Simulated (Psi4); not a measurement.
**SiH2 (SMILES [SiH2]): CC3/aug-cc-pVTZ**

Aim: the vertical ionisation energy of SiH2 at CC3/aug-cc-pVTZ, from 2 runs. 

The calculation is run with Psi4 1.11.

**Experimental background.**

Silylene is a bent molecule with a singlet ground state, in which silicon keeps a lone pair of largely s character and binds the two hydrogens mainly through its p orbitals, so that the H–Si–H angle lies close to a right angle. Reference works give this angle as 92.5° [1] and, for the effective r₀ structure, 92.1° [4]; the Si–H bond length is given as 0.1516 nm [1].

The compiled rotational constants of the ground vibrational level are A₀ = 8.096 cm⁻¹, B₀ = 7.021 cm⁻¹ and C₀ = 3.700 cm⁻¹ [4]. Zero-point motion lowers them slightly, by roughly 2% or less, from the constants of the static equilibrium geometry.

The lone pair also governs the lowest singlet excitation, Ã ¹B₁ ← X̃¹A₁, which promotes one of its electrons into the empty out-of-plane p orbital. Laser-induced fluorescence in silane or disilane plasmas uses excitation at 580 nm [5]. This wavelength pumps a single vibronic band, and is neither an absorption maximum nor a vertical excitation energy.

For the energy of forming the molecule from the elements, a reference work gives an enthalpy of 273 ± 2 kJ/mol for the singlet at 298 K [3]. Older compiled values are lower: kinetic work is quoted at 243, 248, 254 ± 5 and 256 ± 5 kJ/mol [1], and another compilation gives 245.2 ± 15 kJ/mol at 298 K [2]. Later work supports a value near 273 kJ/mol, which is therefore the one to set beside a calculation. The comparison requires the singlet state, since the triplet lies well above it. As compiled figures, these values suit a general check of structure and energetics better than a fine test of method.

Sources

[1] a printed reference work, on structures and heats of formation of silylenes
[2] a printed reference work, on heats of formation of free radicals
[3] a printed reference work, on enthalpies of formation of free radicals
[4] a printed reference work, on rotational constants and geometry of small molecules
[5] a printed reference work, on laser-induced fluorescence detection of plasma species

The runs below aren't set against these values.

### 1 The molecule

SiH2 has 3 atoms, charge 0, and is taken as a singlet. As SMILES, `[SiH2]`. The coordinates come from a PBE0-D4/def2-TZVP relaxation.

Bond lengths: Si1–H2 1.525 Å, Si1–H3 1.525 Å. Angles: H2–Si1–H3 91.2°.

### 2 A single-point energy at CC3/aug-cc-pVTZ

job.py reads:

```python
import psi4

psi4.set_memory('2200 MB')
psi4.set_num_threads(1)
psi4.core.set_output_file('psi4.out', False)

molecule = psi4.geometry("""
0 1
Si    -0.491200     0.468600    -0.213600
H      0.840300     0.578600     0.522500
H     -0.349100    -1.047200    -0.308900
symmetry c1
no_reorient
no_com
""")

psi4.set_options(dict(reference='rhf', puream=True, e_convergence=1e-09, d_convergence=1e-08, scf_type='pk', num_frozen_docc=5))

energy_value = psi4.energy('cc3/aug-cc-pVTZ', molecule=molecule)
print('E =', round(energy_value, 9))
```

Command:

```console
$ python job.py
```

psi4.out:

```text
[...]
  Running in c1 symmetry.
[...]
  Nuclear repulsion =    9.956246036569164
[...]
  Multiplicity = 1
[...]
  Nalpha       = 8
  Nbeta        = 8
[...]
    Number of basis functions: 96
[...]
   @RHF iter   1:  -290.02021880451719   -5.78682e-01   1.27577e-03 DIIS/ADIIS
[...]
   @RHF iter   9:  -290.03046252141343   -3.52429e-12   1.99688e-09 DIIS
[...]
    Orbital Energies [Eh]
    ---------------------
    Doubly Occupied:
       1A    -68.803079     2A     -6.148076     3A     -4.250888
       4A     -4.249433     5A     -4.248811     6A     -0.673926
       7A     -0.456025     8A     -0.339776
[...]
  @RHF Final Energy:  -290.03046252141343
   => Energetics <=
    Nuclear Repulsion Energy =              9.9562460365691638
    One-Electron Energy =                -421.6333878963007464
    Two-Electron Energy =                 121.6466793383181795
    Total Energy =                       -290.0304625214134262
[...]
 Multipole Moments:
 ------------------------------------------------------------------------------------
     Multipole            Electronic (a.u.)      Nuclear  (a.u.)        Total (a.u.)
 ------------------------------------------------------------------------------------
 L = 1.  Multiply by 2.5417464519 to convert [e a0] to [Debye]
 Dipole X            :         12.1337633          -12.0670351            0.0667281
 Dipole Y            :        -11.5754609           11.5118336           -0.0636273
 Dipole Z            :          5.2764119           -5.2473915            0.0290204
 Magnitude           :                                                    0.0966605
[...]
      * MP2 total energy                      = -290.141897689537075
[...]
```

On the terminal:

```text
E = -290.17285693
```

It took 4.7 min on 1 thread of Intel Xeon at 2.50GHz (Skylake/Cascade Lake), shared host; peak memory 1.1 GiB.

### 3 The doublet cation, same level

job.inp reads:

```
memory 2200 MB

molecule system {
  1 2
  Si    -0.491200     0.468600    -0.213600
  H      0.840300     0.578600     0.522500
  H     -0.349100    -1.047200    -0.308900
  symmetry c1
}

set basis aug-cc-pVTZ
set reference uhf
set puream true
set e_convergence 1e-09
set d_convergence 1e-08
set scf_type pk
set num_frozen_docc 5
set maxiter 100

E = energy("cc3")
```

Command:

```console
$ psi4 -n 1 job.inp job.out
```

job.out:

```text
[...]
  Running in c1 symmetry.
[...]
  Nuclear repulsion =    9.956246036569164
[...]
  Multiplicity = 2
[...]
  Nalpha       = 8
  Nbeta        = 7
[...]
    Number of basis functions: 96
[...]
   @UHF iter   1:  -289.68032167691103   -2.38785e-01   1.88000e-03 DIIS/ADIIS
[...]
   @UHF iter  11:  -289.72123286676594   -2.97860e-11   8.53324e-09 DIIS
[...]
   @S^2 Observed:                7.609245088E-01
[...]
    Orbital Energies [Eh]
    ---------------------
    Alpha Occupied:
       1A    -69.153207     2A     -6.494669     3A     -4.602407
       4A     -4.595685     5A     -4.592332     6A     -0.984982
       7A     -0.743853     8A     -0.702172
    Alpha Virtual:
       9A     -0.263329    10A     -0.130269    11A     -0.110540
      12A     -0.074491    13A     -0.068028    14A     -0.065174
      15A     -0.060789    16A     -0.041928    17A     -0.039803
      18A     -0.033407    19A     -0.025237    20A     -0.010245
      21A      0.076516    22A      0.086997    23A      0.089966
      24A      0.095958    25A      0.109559    26A      0.131506
[...]
  @UHF Final Energy:  -289.72123286676594
   => Energetics <=
    Nuclear Repulsion Energy =              9.9562460365691638
    One-Electron Energy =                -416.4634216047298878
    Two-Electron Energy =                 116.7859427013947311
    Total Energy =                       -289.7212328667660017
  UHF NO Occupations:
  HONO-2 :    6  A 1.9980788
  HONO-1 :    7  A 1.9964606
[...]
 Multipole Moments:
 ------------------------------------------------------------------------------------
     Multipole            Electronic (a.u.)      Nuclear  (a.u.)        Total (a.u.)
 ------------------------------------------------------------------------------------
 L = 1.  Multiply by 2.5417464519 to convert [e a0] to [Debye]
 Dipole X            :         -1.5152553            1.3986185           -0.1166369
 Dipole Y            :          1.3373695           -1.2344223            0.1029473
 Dipole Z            :          0.0000000            0.0000000            0.0000000
 Magnitude           :                                                    0.1555709
[...]
      * MP2 total energy                      = -289.799517596101225
[...]
```

Wall time 9.7 min (1 thread of Intel Xeon at 2.50GHz (Skylake/Cascade Lake), shared host); peak memory 1.1 GiB.

### 4 Summary of results

At CC3/aug-cc-pVTZ, 5 core orbitals frozen:

| quantity | value |
| --- | --- |
| singlet SiH2: ground-state or mean-field energy | -290.17286 Eh |
| singlet SiH2: HOMO energy (Hartree–Fock orbitals) | -9.25 eV |
| singlet SiH2: LUMO energy (Hartree–Fock orbitals) | -0.08 eV |
| singlet SiH2: HOMO–LUMO gap (Hartree–Fock orbitals) | 9.16 eV |
| singlet SiH2: correlation energy (5 core orbitals frozen) | -142.4 mEh |
| singlet SiH2: T1 diagnostic | 0.015 |
| doublet cation: ground-state or mean-field energy | -289.82326 Eh |
| doublet cation: HOMO energy (Hartree–Fock orbitals) (highest over α and β) | -19.11 eV |
| doublet cation: LUMO energy (Hartree–Fock orbitals) (lowest over α and β) | -7.72 eV |
| doublet cation: correlation energy (5 core orbitals frozen) | -102.0 mEh |
| doublet cation: ⟨S²⟩ of the reference determinant | 0.761 |
| doublet cation: T1 diagnostic | 0.026 |
| vertical ionisation energy (to the doublet cation) | 9.513 eV |

What this shows: Removing an electron at fixed nuclei costs 9.51 eV (918 kJ/mol).
